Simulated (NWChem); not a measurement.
# PO (Phosphorus monoxide) at UCCSD(T)/cc-pVTZ

What is the vertical ionisation energy of PO (Phosphorus monoxide) at UCCSD(T)/cc-pVTZ? 

The results are computed with NWChem 7.3.0.

3 further runs of the same task are left out: 3 set aside as unsound or not needed. Runs told in other sessions of the task aren't counted.

**What is known from experiment.**

Q: How long is the bond?
A: Ultraviolet spectroscopy gives an equilibrium length $r_e = 1.4759$ Å [6]. An older compiled distance is $147.4$ pm [5]. Another old value, $1.449$ Å [4], is too short: it disagrees with the rotational constant below, whereas $1.4759$ Å fits it.

Q: What is the rotational constant?
A: For $^{31}\mathrm{P}^{16}\mathrm{O}$ in its $X\,^2\Pi$ ground state, the compiled $B_e$ is $0.7337$ cm$^{-1}$ [1].

Q: How far is the ground state split?
A: The two components of $X\,^2\Pi$ lie $223.8$ cm$^{-1}$ apart, an old value read from the heads of electronic bands [8].

Q: How strongly does PO bind an electron?
A: Compiled electron affinities of the neutral radical are $1.092$ eV [3] and $1.11$ eV [2], the latter being the older value. Spin-orbit coupling lowers neutral PO by half the doublet splitting, so a calculation without it overestimates the affinity by roughly $0.01$ eV on this account.

Q: How strong is the bond?
A: The compiled bond energy is $141$ kcal/mol [7]. Zero-point vibration takes up roughly $2$ kcal/mol of the well depth, so a static calculation should give a larger figure than a dissociation energy counted from the lowest vibrational level.

Sources

[1] a printed reference work, on spectroscopic constants of diatomic molecules
[2] a printed reference work, on molecular dipole moments, polarizabilities and electron affinities
[3] a printed reference work, on electron affinities of atoms and small molecules
[4] a printed reference work, on dissociation energies and lengths of chemical bonds
[5] a printed reference work, on bond energies and lengths of gaseous monoxides
[6] a printed reference work, on gas-phase molecular structures of inorganic molecules
[7] a printed reference work, on lone pairs, electronegativity and diatomic bond energies
[8] a printed reference work, on spectroscopic constants of diatomic molecules

This is context; the session makes no direct comparison.

### Step 1. Starting point

PO: 2 atoms, total charge 0, spin state doublet. As SMILES, `O=[P]`. Geometry: relaxed at PBE0-D4/def2-TZVP.

Bond lengths: O1–P2 1.474 Å.

### Step 2. A single-point energy at UCCSD(T)/cc-pVTZ

The input, mol.nw:

```
start mol
memory total 2200 mb
charge 0

geometry noautosym nocenter noautoz
O      0.000000     0.000000    -0.009450
P      0.000000     0.000000     1.464540
end

basis spherical bse
O library cc-pVTZ
P library cc-pVTZ
end

scf
doublet
uhf
thresh 1e-08
maxiter 80
print low
end

tce
scf
ccsd(t)
freeze core 6
maxiter 60
end

task tce energy
```

Started as:

```console
$ nwchem mol.nw > mol.out
```

What it wrote:

```text
[...]
  functions       =    64
[...]
  wavefunction    = UHF
[...]
         Total SCF energy =   -415.619507545564
      One electron energy =   -660.655816539440
      Two electron energy =    201.955100926003
 Nuclear repulsion energy =     43.081208067873
                       Sz =      0.5000
                 Sz(Sz+1) =      0.7500
                      S^2 =      0.7710
[...]
         Wavefunction type : Unrestricted Hartree-Fock
          No. of electrons :    23
[...]
         Spin multiplicity : doublet
[...]
 CCSD total energy / hartree       =      -415.982612950614964
[...]
 CCSD[T] total energy / hartree       =      -416.002963401818420
[...]
 CCSD(T) total energy / hartree       =      -416.001141355629045
[...]
```

It took 62 s on 1 thread of Intel Xeon Platinum 8559C (Emerald Rapids), shared host; peak memory 0.49 GiB.

### Step 3. The singlet cation

The input, calc.nw:

```
start calc
memory 2200 mb
charge 1

geometry units bohr noautosym nocenter noautoz
  O    0.00000000   0.00000000  -0.01785791
  P    0.00000000   0.00000000   2.76757950
end

basis spherical bse
  * library cc-pVTZ
end

scf
  singlet
  rhf
  thresh 1e-08
  maxiter 80
end

ccsd
  freeze core 6
  maxiter 60
end

task ccsd(t)
```

Started as:

```console
$ nwchem calc.nw > calc.out
```

What it wrote:

```text
[...]
  functions       =    64
[...]
  wavefunction    = RHF
[...]
         Total SCF energy =   -415.311349391423
      One-electron energy =   -652.630943685260
      Two-electron energy =    194.238389320720
 Nuclear repulsion energy =     43.081204973118
        Time for solution =     16.8s
[...]
 Total MP2 energy:           -415.680671979245972
[...]
             energy      energy      error      ampl     ampl      Block
                                                time     time      time
[...]
 Total CCSD energy:           -415.676701852584131
[...]
 Total CCSD+T(CCSD) energy:           -415.702013730037606
[...]
 Total CCSD(T) energy:                -415.698753794601714
[...]
```

Run time: 53 s. Hardware: 1 thread of Intel Xeon Platinum 8559C (Emerald Rapids), shared host; peak memory 0.13 GiB.

### Step 4. Results

At UCCSD(T)/cc-pVTZ, 6 core orbitals frozen:

```
                                                   quantity          value
                                   doublet PO: total energy  -416.00114 Eh
    doublet PO: correlation energy (6 core orbitals frozen)     -381.6 mEh
                                 doublet PO: (T) correction     -18.53 mEh
              doublet PO: ⟨S²⟩ of the reference determinant          0.771
                               singlet cation: total energy  -415.69875 Eh
        singlet cation: HOMO energy (Hartree–Fock orbitals)      -22.89 eV
        singlet cation: LUMO energy (Hartree–Fock orbitals)       -7.67 eV
      singlet cation: HOMO–LUMO gap (Hartree–Fock orbitals)       15.22 eV
singlet cation: correlation energy (6 core orbitals frozen)     -387.4 mEh
                             singlet cation: (T) correction     -22.05 mEh
         vertical ionisation energy (to the singlet cation)       8.228 eV
```

In words: Removing an electron at fixed nuclei costs 8.23 eV (190 kcal/mol). The triples (doublet PO) make up 4.9 % of the correlation energy. The triples (singlet cation) make up 5.7 % of the correlation energy.
